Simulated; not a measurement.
**F2Si: composite energy at a relaxed geometry, by script**

A script is to give a composite energy at a relaxed geometry; the system is F2Si.

All numbers are computed with an electronic-structure code through its Python package. The levels of theory stand in the script.

## (1) The system

Bond lengths: F1–Si2 1.629 Å, Si2–F3 1.629 Å. Angles: F1–Si2–F3 105.8°.

No structure file is read: the coordinates are typed or built in the script.

## (2) The script

Input file composite_f2si.py:

```python
"""Relax F2Si cheaply, then refine its energy."""

from dataclasses import dataclass
import itertools

import dft as az
from ase.data import atomic_numbers, covalent_radii
import numpy as np


@dataclass(frozen=True)
class RunConfig:
    basis_set: str = "def2-SVP"
    functional: str = "r2SCAN"
    vdw: str = "d3bj"


cfg = RunConfig()


def main() -> None:
    geometry_ang = [
        ("F", (0.14735, 1.31247, 0.22629)),
        ("Si", (-0.57136, -0.04441, -0.31699)),
        ("F", (0.42401, -1.26805, 0.0907)),
    ]
    system = az.Crystal.molecule()
    for symbol, xyz in geometry_ang:
        system = system.atom(symbol, xyz)

    calc = system.calculation()
    calc = calc.basis(gaussian=cfg.basis_set)
    calc = calc.functional(cfg.functional, dispersion=cfg.vdw)
    symbols = [site.symbol for site in system.cartesian_sites]
    start = np.array([site.position_ang for site in system.cartesian_sites], dtype=float)
    r = calc.relax(force_tolerance=0.01).run(threads=1, backend="cpu").report
    end = np.array(r["positions_ang"])
    # pairs closer than 1.2 times the sum of covalent radii, before or after
    radius = [covalent_radii[atomic_numbers[s]] for s in symbols]
    span = lambda where, i, j: np.linalg.norm(where[i] - where[j])
    bonded = [(i, j) for i, j in itertools.combinations(range(len(symbols)), 2) if min(span(start, i, j), span(end, i, j)) < 1.2 * (radius[i] + radius[j])]
    print("pair        before    after (A)")
    for i, j in bonded:
        print(f"{symbols[i]}{i}-{symbols[j]}{j}".ljust(10), f"{span(start, i, j):8.4f} {span(end, i, j):8.4f}")
    for first, second in list(itertools.combinations(bonded, 2)):
        shared = set(first) & set(second)
        if shared and symbols[(j := shared.pop())] != "H":
            i, k = sorted((set(first) | set(second)) - {j})
            u, v = end[i] - end[j], end[k] - end[j]
            angle = np.degrees(np.arccos(np.clip(u @ v / np.linalg.norm(u) / np.linalg.norm(v), -1, 1)))
            print(f"final angle {symbols[i]}{i}-{symbols[j]}{j}-{symbols[k]}{k}: {angle:.2f} deg")

    minimum = az.Crystal.molecule()
    for symbol, place in zip(symbols, end):
        minimum = minimum.atom(symbol, place.tolist())
    at_minimum = minimum.calculation()
    # MP2 extrapolated to the basis limit, plus the small-basis difference CCSD(T) - MP2
    level = lambda method, basis: at_minimum.basis(gaussian=basis).correlation(method).run(threads=1, backend="cpu").report
    small, large, cluster = level("mp2", "cc-pVDZ"), level("mp2", "cc-pVTZ"), level("ccsd_t", "cc-pVDZ")
    corr = lambda each: (each["free_energy_ev"] - each["reference_energy_ev"]) / 27.211386246
    mp2_limit = (27 * corr(large) - 8 * corr(small)) / 19
    pieces = {"HF / cc-pVTZ": large["reference_energy_ev"] / 27.211386246, "MP2 correlation, DZ-TZ limit": mp2_limit, "CCSD(T) - MP2 / cc-pVDZ": corr(cluster) - corr(small)}
    for name, value in pieces.items():
        print(f"{name:32s} {value:14.6f} Ha")
    print(f"{'sum':32s} {sum(pieces.values()):14.6f} Ha")
    print("T1 diagnostic", round(cluster["correlation"]["coupled_cluster"]["t1_diagnostic"], 4))


if __name__ == "__main__":
    main()
```

## (3) What the engine is handed

The engine receives this input (first run):

```yaml
crystal:
  periodic: [false, false, false]
  atoms:
    - { symbol: F, position_ang: [0.14735, 1.31247, 0.22629] }
    - { symbol: Si, position_ang: [-0.57136, -0.04441, -0.31699] }
    - { symbol: F, position_ang: [0.42401, -1.26805, 0.0907] }
basis:
  gaussian:
    orbitals: def2-SVP
hamiltonian:
  xc: r2scan
  dispersion: d3bj
relax:
  f_tol: 0.01
```

## (4) Launch

On the command line:

```bash
$ python composite_f2si.py
```

Q: Predict the main results. Wanted: T1 diagnostic; composite energy.

The runs gave:

| quantity | value |
| --- | --- |
| T1 diagnostic | 0.0162 |
| composite energy | -488.682476 Ha |
| runs compared | 3 |

In words: All 3 runs converged, in 12 to 18 cycles. A T1 diagnostic under about 0.02 supports a single-reference treatment, as here. The relaxed geometry gives a rotational constant A of 0.9541 cm⁻¹ for the commonest isotopes; measured is 1.021 cm⁻¹ (a printed reference work, data compilation), a miss of -6.6 %. So large a miss can be the level of theory's own, or it may mean another phase, state or a wrong row. Ground-state constants hold zero-point motion. Run 0: After 3 moves the largest shift is 0.055 Å. Reading the output:
- The sum leaves out core correlation, relativity, the Hartree-Fock basis error and zero-point energy; a DZ-TZ extrapolation is rough.
- Inner cores stay frozen, so this is valence correlation.
- For Al to Cl the sets with a tight d function, cc-pV(X+d)Z, are usual.
- An extrapolation from small basis sets is rough.
- A dispersion term here runs with damping parameters fitted for another variant or functional.

**Sources of the measured values.**

The species is the free difluorosilylene molecule, with a singlet ground state, X ¹A₁. All values are taken from reference works.

Geometry offers the most direct comparison. Microwave spectroscopy gives an equilibrium Si–F distance of 1.590 Å and an equilibrium F–Si–F angle of 100.8° [5], which correspond to the minimum of a calculated potential surface. The effective r₀ angle is 101.0° [4]. The rotational constants A₀ = 1.021, B₀ = 0.294 and C₀ = 0.228 cm⁻¹ [4] belong to the ground vibrational level, so constants computed from a static geometry differ from them by vibrational averaging.

For the gas, the symmetric stretch is given as 853 cm⁻¹ and the bend as 344 cm⁻¹ [3]. A second compilation puts the bend at 345 cm⁻¹, listed with matrix data but possibly from gas-phase work, and the symmetric and antisymmetric stretches of the matrix-isolated molecule at 851.5 and 864.6 cm⁻¹ [2]. These are observed fundamentals. Harmonic frequencies should lie above them, by roughly 10 cm⁻¹ for the stretches and less for the bend. The matrix values also contain a shift due to the host, which a calculation on the free molecule leaves out.

The electric dipole moment of the singlet is 1.23 ± 0.02 D [1].

Two excited states have r₀ structures from electronic spectroscopy. The triplet ³B₁ has a bond length of 1.586 Å and an angle of 113.1°, and the singlet ¹B₁ has 1.601 Å and 115.9° [3]. The origin T₀₀ of the triplet lies 26319.478 cm⁻¹ above the ground state [3]. It connects the lowest vibrational levels of the two states, so its counterpart is the adiabatic energy difference corrected for the change in zero-point energy, not the vertical excitation energy. The singlet A ¹B₁ is excited from the ground state at 225 nm in laser-induced fluorescence on fluorine-containing plasmas [6]. That wavelength marks a vibronic transition and is likewise no measure of the vertical energy.

The enthalpy of formation is much less settled. The values for the gas are −638 ± 6 kJ/mol at 298 K [9], −619 ± 17 kJ/mol from tensimetric work [7], −587.85 kJ/mol [8] and −582 kJ/mol from transpiration measurements [7]. The first two agree within their uncertainties. The last two are older values and carry less weight. With 56 kJ/mol between the extremes, the set can expose a gross error in a computed enthalpy but cannot rank good methods.

The first ionisation energy of 11.29 ± 0.1 eV, from retarding-potential-difference electron impact [10], is an old threshold. Later values are lower, near 10.8 eV, and it is a poor target for calculation.

Sources

[1] a printed reference work, on gas-phase electric dipole moments of inorganic molecules
[2] a printed reference work, on vibrational frequencies of triatomic metal halides
[3] a printed reference work, on spectroscopy of triatomic heavy carbene analogs
[4] a printed reference work, on rotational constants and geometry of small molecules
[5] a printed reference work, on gas-phase molecular structures of inorganic molecules
[6] a printed reference work, on laser-induced fluorescence detection of plasma species
[7] a printed reference work, on structures and heats of formation of silylenes
[8] a printed reference work, on thermochemical and exergy tables of inorganic chemicals
[9] a printed reference work, on enthalpies of formation of free radicals
[10] a printed reference work, on ionization and appearance potentials of silicon compounds

From a printed reference work, data compilation, for the gas of F2Si: rotational constant 1.021 cm⁻¹.

Time and hardware: 5 timed runs behind this (inputs of 3 atoms) needed 0.23 to 8.7 s of wall time each (median 0.67 s), on one thread of Arm Neoverse V1. The machines were shared, so the times are rough. The program was a development build.
